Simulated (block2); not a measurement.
# OF2 (oxygen difluoride) at DMRG/STO-6G, part 1 of 2

Aim: the vertical singlet–triplet gap of OF2 (oxygen difluoride) at DMRG/STO-6G, from 2 runs. 

The results are computed with block2 0.5.4.

3 further runs of the same task are left out: 3 set aside as unsound or not needed.

**Experimental background.**

Oxygen difluoride, F₂O: measured properties of the free molecule

Oxygen difluoride is a bent molecule of C₂ᵥ symmetry, in which two equal single bonds join the fluorine atoms to a central oxygen that keeps two lone pairs. All values here are for the gas and come from reference works.

Microwave spectroscopy gives an equilibrium O–F distance of 1.4053 Å and an equilibrium F–O–F angle of 103.07° [6]. Another compilation lists 1.42 Å [5], an older value that is too long by about 0.015 Å. The angle hardly changes between compilations: 103.1° for the effective r₀ structure [4] and 103.2° [5].

Because the two fluorine atoms lie close to the axis of least inertia, the molecule is a near-prolate asymmetric top. Its rotational constants in the ground vibrational level are A₀ = 1.961 cm⁻¹, B₀ = 0.363 cm⁻¹ and C₀ = 0.306 cm⁻¹ [4].

Although the bonds are polar, the total dipole moment is small, listed as 0.297 D [7] and 0.30 D [8]. A further entry of 0.2 D [5] is old and coarse, and is too low.

The bonds are weak, and the molecule lies slightly above its elements in enthalpy. The formation enthalpy of the ideal gas at 0 K is 6.40 ± 0.38 kcal/mol [3]. The standard enthalpy of formation is given as 24.7 kJ/mol [1], or about 5.9 kcal/mol; an older compiled value at 298.15 K is 5.5 kcal/mol [2], which is somewhat low. The step from 6.40 to 5.9 kcal/mol is about what the heat contents of the molecule and its elements require between 0 K and room temperature. Zero-point energy matters here: it raises the 0 K formation enthalpy by roughly 0.7 kcal/mol over the static reaction energy, which is more than the quoted uncertainty.

Sources

[1] a printed reference work, on thermochemical data of elements and inorganic compounds
[2] a printed reference work, on heats and free energies of formation, inorganic compounds
[3] a printed reference work, on enthalpies of formation of small gas molecules
[4] a printed reference work, on rotational constants and geometry of small molecules
[5] a printed reference work, on dipole moments and bond data of small molecules
[6] a printed reference work, on gas-phase molecular structures of inorganic molecules
[7] a printed reference work, on dielectric and surface properties of inorganic substances
[8] a printed reference work, on bond lengths and dipole moments of small molecules

This is context; the session makes no direct comparison.

### 1 The molecule

OF2 has 3 atoms, charge 0, and is taken as a singlet. SMILES: `FOF`. The shape is that of a GFN2-xTB optimisation.

Bond lengths: F1–O2 1.366 Å, O2–F3 1.366 Å. Angles: F1–O2–F3 106.0°.

### 2 A single-point energy at DMRG/STO-6G

File run_dmrg.py:

```python
import numpy as np
from pyscf import cc, dft, gto, mp, scf
from pyblock2._pyscf.ao2mo import integrals as itg
from pyblock2.driver.core import DMRGDriver, SymmetryTypes
from scipy.stats import linregress

geom = """
F      0.956190    -0.330530     0.490900
O      0.000730     0.544900     0.060070
F     -0.956920    -0.214370    -0.550970
"""
mol = gto.M(
    atom=geom,
    basis="sto-6g",
    spin=0,
    verbose=3,
)
print("basis functions          = %d" % (mol.nao))
mf = scf.UHF(mol)
mf.conv_tol = 1e-10
mf.max_cycle = 200
mf.kernel()
if not mf.converged:
    mf = mf.newton().run(mf.mo_coeff, mf.mo_occ)
# follow internal instabilities down to a minimum
for _ in range(5):
    mo, _, ok, _ = mf.stability(return_status=True)
    if ok:
        break
    mf.kernel(mf.make_rdm1(mo, mf.mo_occ))
print("E(SCF)                   = %.10f" % (mf.e_tot))
print("<S^2> of the reference   = %.4f" % (mf.spin_square()[0]))
# single-reference ladder for comparison
ref = mf
pt = mp.MP2(ref, frozen=3).run()
mycc = cc.CCSD(ref, frozen=3)
mycc.max_cycle = 150
mycc.kernel()
print(f"MP2 total energy         = {pt.e_tot:.10f}")
if mycc.converged:
    print(f"E(CCSD)                  = {mycc.e_tot:.10f}")
    print("E(CCSD(T))               = %.10f" % (mycc.e_tot + mycc.ccsd_t()))
# a few density functionals on the same geometry and basis
ks = dft.UKS(mol, xc="bhandhlyp").set(conv_tol=1e-9, verbose=3).run(mf.make_rdm1())
if ks.converged:
    print("E(BHLYP)                 = %.8f" % (ks.e_tot))
ks = dft.UKS(mol, xc="blyp").set(conv_tol=1e-9, verbose=3).run(mf.make_rdm1())
if ks.converged:
    print("E(BLYP)                  = %.8f" % (ks.e_tot))
ks = dft.UKS(mol, xc="pbe0").set(conv_tol=1e-9, verbose=3).run(mf.make_rdm1())
if ks.converged:
    print("E(PBE0)                  = %.8f" % (ks.e_tot))
ks = dft.UKS(mol, xc="pbe").set(conv_tol=1e-9, verbose=3).run(mf.make_rdm1())
if ks.converged:
    print("E(PBE)                   = %.8f" % (ks.e_tot))
ncas, n_elec, spin, ecore, h1e, g2e, orb_sym = itg.get_uhf_integrals(mf, ncore=3, ncas=12, pg_symm=False, g2e_symm=8)
drv = DMRGDriver(scratch="./tmp", symm_type=SymmetryTypes.SZ, stack_mem=1500 << 20, n_threads=1)
drv.initialize_system(n_sites=ncas, n_elec=n_elec, spin=spin, orb_sym=orb_sym)
mpo = drv.get_qc_mpo(h1e=h1e, g2e=g2e, ecore=ecore, iprint=0)
mps = drv.get_random_mps(tag="GS", bond_dim=18, nroots=1)
bond_dims = [18] * 4 + [37] * 2 + [75] * 3 + [150] * 3
noises = [0.001] * 4 + [0.0001] * 2 + [0.0001] * 3 + [1e-05] * 3 + [0]
thrds = [1e-09] * 12
e = drv.dmrg(mpo, mps, n_sweeps=18, tol=1e-06, bond_dims=bond_dims, noises=noises, thrds=thrds, iprint=1)
ms, dws, es = drv.get_dmrg_results()
print("max discarded weight     = %.3e" % (dws[-1]))
print(f"total energy             = {e:.10f}")
dm1 = drv.get_1pdm(mps)
print("NOONs                    =", np.round(np.concatenate([np.linalg.eigvalsh(x)[::-1] for x in dm1]), 5).tolist())
print("orbital entropies        =", np.round(drv.get_orbital_entropies(mps, orb_type=1), 4).tolist())
print("max block entropy        = %.4f" % (max(drv.get_bipartite_entanglement(mps))))
# reverse schedule: lower the bond dimension without noise and extrapolate in the discarded weight
mps = drv.adjust_mps(mps, dot=2)[0]
back = [90, 75, 60, 45]
drv.dmrg(mpo, mps, n_sweeps=4 * len(back), tol=0, bond_dims=[m for m in back for _ in range(4)], noises=[0] * (4 * len(back)), thrds=[1e-9] * (4 * len(back)), iprint=1)
ms, dws, es = drv.get_dmrg_results()
ms, dws, es = ms[3::4], dws[3::4], np.array(es)[3::4, 0]
fit = linregress(dws, es)
print("bond dimensions          =", np.round(ms, 1).tolist())
print("discarded weights        =", np.round(dws, 12).tolist())
print("E(M)                     =", np.round(es, 9).tolist())
print("E(DW -> 0)               = %.8f" % (fit.intercept))
print("extrapolation error      = %.3e" % (abs(fit.intercept - es.min()) / 5))
```

The run is started by

```
$ python run_dmrg.py
```

The log of the run:

```text
basis functions          = 15
converged SCF energy = -272.352799782895  <S^2> = 1.8068214e-10  2S+1 = 1
<class 'pyscf.scf.uhf.UHF'> wavefunction is stable in the internal stability analysis
E(SCF)                   = -272.3527997829
<S^2> of the reference   = 0.0000
E(UMP2) = -272.437268214176  E_corr = -0.084468431281435
E(SCS-UMP2) = -272.449438435942  E_corr = -0.0966386530472319
E(UCCSD) = -272.4726127410314  E_corr = -0.1198129581366527
MP2 total energy         = -272.4372682142
E(CCSD)                  = -272.4726127410
UCCSD(T) correction = -0.00130941335161729
E(CCSD(T))               = -272.4739221544
converged SCF energy = -273.326655898225  <S^2> = 1.1617374e-12  2S+1 = 1
E(BHLYP)                 = -273.32665590
converged SCF energy = -273.33918932636  <S^2> = 0  2S+1 = 1
E(BLYP)                  = -273.33918933
converged SCF energy = -273.181805532278  <S^2> = 1.687539e-13  2S+1 = 1
E(PBE0)                  = -273.18180553
converged SCF energy = -273.147500105703  <S^2> = 8.8817842e-15  2S+1 = 1
E(PBE)                   = -273.14750011

Sweep =    0 | Direction =  forward | Bond dimension =   18 | Noise =  1.00e-03 | Dav threshold =  1.00e-09
Time elapsed =      0.432 | E =    -272.4171854792 | DW = 3.72155e-04

Sweep =    1 | Direction = backward | Bond dimension =   18 | Noise =  1.00e-03 | Dav threshold =  1.00e-09
Time elapsed =      0.658 | E =    -272.4682194534 | DE = -5.10e-02 | DW = 2.54866e-04

Sweep =    2 | Direction =  forward | Bond dimension =   18 | Noise =  1.00e-03 | Dav threshold =  1.00e-09
Time elapsed =      0.873 | E =    -272.4711832035 | DE = -2.96e-03 | DW = 6.15924e-04

Sweep =    3 | Direction = backward | Bond dimension =   18 | Noise =  1.00e-03 | Dav threshold =  1.00e-09
Time elapsed =      1.086 | E =    -272.4714972018 | DE = -3.14e-04 | DW = 5.29138e-04

Sweep =    4 | Direction =  forward | Bond dimension =   37 | Noise =  1.00e-04 | Dav threshold =  1.00e-09
Time elapsed =      1.372 | E =    -272.4719463883 | DE = -4.49e-04 | DW = 1.13354e-05

Sweep =    5 | Direction = backward | Bond dimension =   37 | Noise =  1.00e-04 | Dav threshold =  1.00e-09
Time elapsed =      1.793 | E =    -272.4735632721 | DE = -1.62e-03 | DW = 2.99659e-05

Sweep =    6 | Direction =  forward | Bond dimension =   75 | Noise =  1.00e-04 | Dav threshold =  1.00e-09
Time elapsed =      2.486 | E =    -272.4744179624 | DE = -8.55e-04 | DW = 2.52210e-07

Sweep =    7 | Direction = backward | Bond dimension =   75 | Noise =  1.00e-04 | Dav threshold =  1.00e-09
Time elapsed =      3.403 | E =    -272.4746964337 | DE = -2.78e-04 | DW = 1.59939e-06

Sweep =    8 | Direction =  forward | Bond dimension =   75 | Noise =  1.00e-04 | Dav threshold =  1.00e-09
Time elapsed =      4.287 | E =    -272.4747012242 | DE = -4.79e-06 | DW = 2.87343e-07

Sweep =    9 | Direction = backward | Bond dimension =  150 | Noise =  1.00e-05 | Dav threshold =  1.00e-09
Time elapsed =      5.795 | E =    -272.4747041376 | DE = -2.91e-06 | DW = 3.83379e-10

Sweep =   10 | Direction =  forward | Bond dimension =  150 | Noise =  1.00e-05 | Dav threshold =  1.00e-09
Time elapsed =      7.695 | E =    -272.4747041574 | DE = -1.99e-08 | DW = 3.30161e-10

Sweep =   11 | Direction = backward | Bond dimension =  150 | Noise =  1.00e-05 | Dav threshold =  1.00e-09
Time elapsed =      9.517 | E =    -272.4747041574 | DE = -8.53e-14 | DW = 3.88075e-10

Sweep =   12 | Direction =  forward | Bond dimension =  150 | Noise =  0.00e+00 | Dav threshold =  1.00e-07
Time elapsed =     10.939 | E =    -272.4747041574 | DE = 1.42e-12 | DW = 8.78896e-20

max discarded weight     = 8.789e-20
total energy             = -272.4747041574
NOONs                    = [0.99985, 0.99969, 0.99959, 0.99956, 0.99882, 0.99808, 0.99757, 0.99696, 0.96223, 0.96158, 0.04551, 0.04055, 0.99985, 0.99969, 0.99959, 0.99956, 0.99882, 0.99808, 0.99757, 0.99696, 0.96223, 0.96158, 0.04551, 0.04055]
orbital entropies        = [0.0274, 0.0218, 0.0399, 0.0026, 0.2252, 0.1241, 0.0067, 0.1261, 0.224, 0.0174, 0.3166, 0.295]
max block entropy        = 0.4286

Sweep =    0 | Direction = backward | Bond dimension =   90 | Noise =  0.00e+00 | Dav threshold =  1.00e-09
Time elapsed =      0.995 | E =    -272.4747041574 | DW = 2.55482e-15

Sweep =    1 | Direction =  forward | Bond dimension =   90 | Noise =  0.00e+00 | Dav threshold =  1.00e-09
Time elapsed =      1.897 | E =    -272.4747041574 | DE = -5.68e-14 | DW = 1.08373e-18

Sweep =    2 | Direction = backward | Bond dimension =   90 | Noise =  0.00e+00 | Dav threshold =  1.00e-09
Time elapsed =      2.788 | E =    -272.4747041574 | DE = -5.68e-14 | DW = 1.08276e-17

Sweep =    3 | Direction =  forward | Bond dimension =   90 | Noise =  0.00e+00 | Dav threshold =  1.00e-09
Time elapsed =      3.692 | E =    -272.4747041574 | DE = 9.95e-14 | DW = 1.01703e-18

Sweep =    4 | Direction = backward | Bond dimension =   75 | Noise =  0.00e+00 | Dav threshold =  1.00e-09
Time elapsed =      4.516 | E =    -272.4747041574 | DE = 0.00e+00 | DW = 2.51187e-09

Sweep =    5 | Direction =  forward | Bond dimension =   75 | Noise =  0.00e+00 | Dav threshold =  1.00e-09
Time elapsed =      5.303 | E =    -272.4747041576 | DE = -1.56e-10 | DW = 2.37412e-09

Sweep =    6 | Direction = backward | Bond dimension =   75 | Noise =  0.00e+00 | Dav threshold =  1.00e-09
Time elapsed =      6.071 | E =    -272.4747041577 | DE = -6.96e-11 | DW = 2.41390e-09

Sweep =    7 | Direction =  forward | Bond dimension =   75 | Noise =  0.00e+00 | Dav threshold =  1.00e-09
Time elapsed =      6.859 | E =    -272.4747041577 | DE = 1.41e-11 | DW = 2.37302e-09

Sweep =    8 | Direction = backward | Bond dimension =   60 | Noise =  0.00e+00 | Dav threshold =  1.00e-09
Time elapsed =      7.584 | E =    -272.4747041496 | DE = 8.06e-09 | DW = 2.82957e-06

Sweep =    9 | Direction =  forward | Bond dimension =   60 | Noise =  0.00e+00 | Dav threshold =  1.00e-09
Time elapsed =      8.259 | E =    -272.4746997180 | DE = 4.43e-06 | DW = 1.49895e-06

Sweep =   10 | Direction = backward | Bond dimension =   60 | Noise =  0.00e+00 | Dav threshold =  1.00e-09
Time elapsed =      8.929 | E =    -272.4746997106 | DE = 7.45e-09 | DW = 1.48709e-06

Sweep =   11 | Direction =  forward | Bond dimension =   60 | Noise =  0.00e+00 | Dav threshold =  1.00e-09
Time elapsed =      9.604 | E =    -272.4746997120 | DE = -1.43e-09 | DW = 1.48558e-06

Sweep =   12 | Direction = backward | Bond dimension =   45 | Noise =  0.00e+00 | Dav threshold =  1.00e-09
Time elapsed =     10.188 | E =    -272.4746961148 | DE = 3.60e-06 | DW = 2.12798e-05

Sweep =   13 | Direction =  forward | Bond dimension =   45 | Noise =  0.00e+00 | Dav threshold =  1.00e-09
Time elapsed =     10.715 | E =    -272.4746365306 | DE = 5.96e-05 | DW = 3.42197e-06

Sweep =   14 | Direction = backward | Bond dimension =   45 | Noise =  0.00e+00 | Dav threshold =  1.00e-09
Time elapsed =     11.232 | E =    -272.4746382210 | DE = -1.69e-06 | DW = 3.30301e-06

Sweep =   15 | Direction =  forward | Bond dimension =   45 | Noise =  0.00e+00 | Dav threshold =  1.00e-09
Time elapsed =     11.753 | E =    -272.4746383663 | DE = -1.45e-07 | DW = 3.30784e-06

bond dimensions          = [90, 75, 60, 45]
discarded weights        = [0.0, 2.373e-09, 1.485583e-06, 3.30784e-06]
E(M)                     = [-272.474704157, -272.474704158, -272.474699712, -272.474638366]
E(DW -> 0)               = -272.47470929
extrapolation error      = 1.026e-06
```

It took 28 s on 1 thread of Arm Neoverse V2, shared host; peak memory 0.4 GiB.

(Continued in part 2 of 2.)
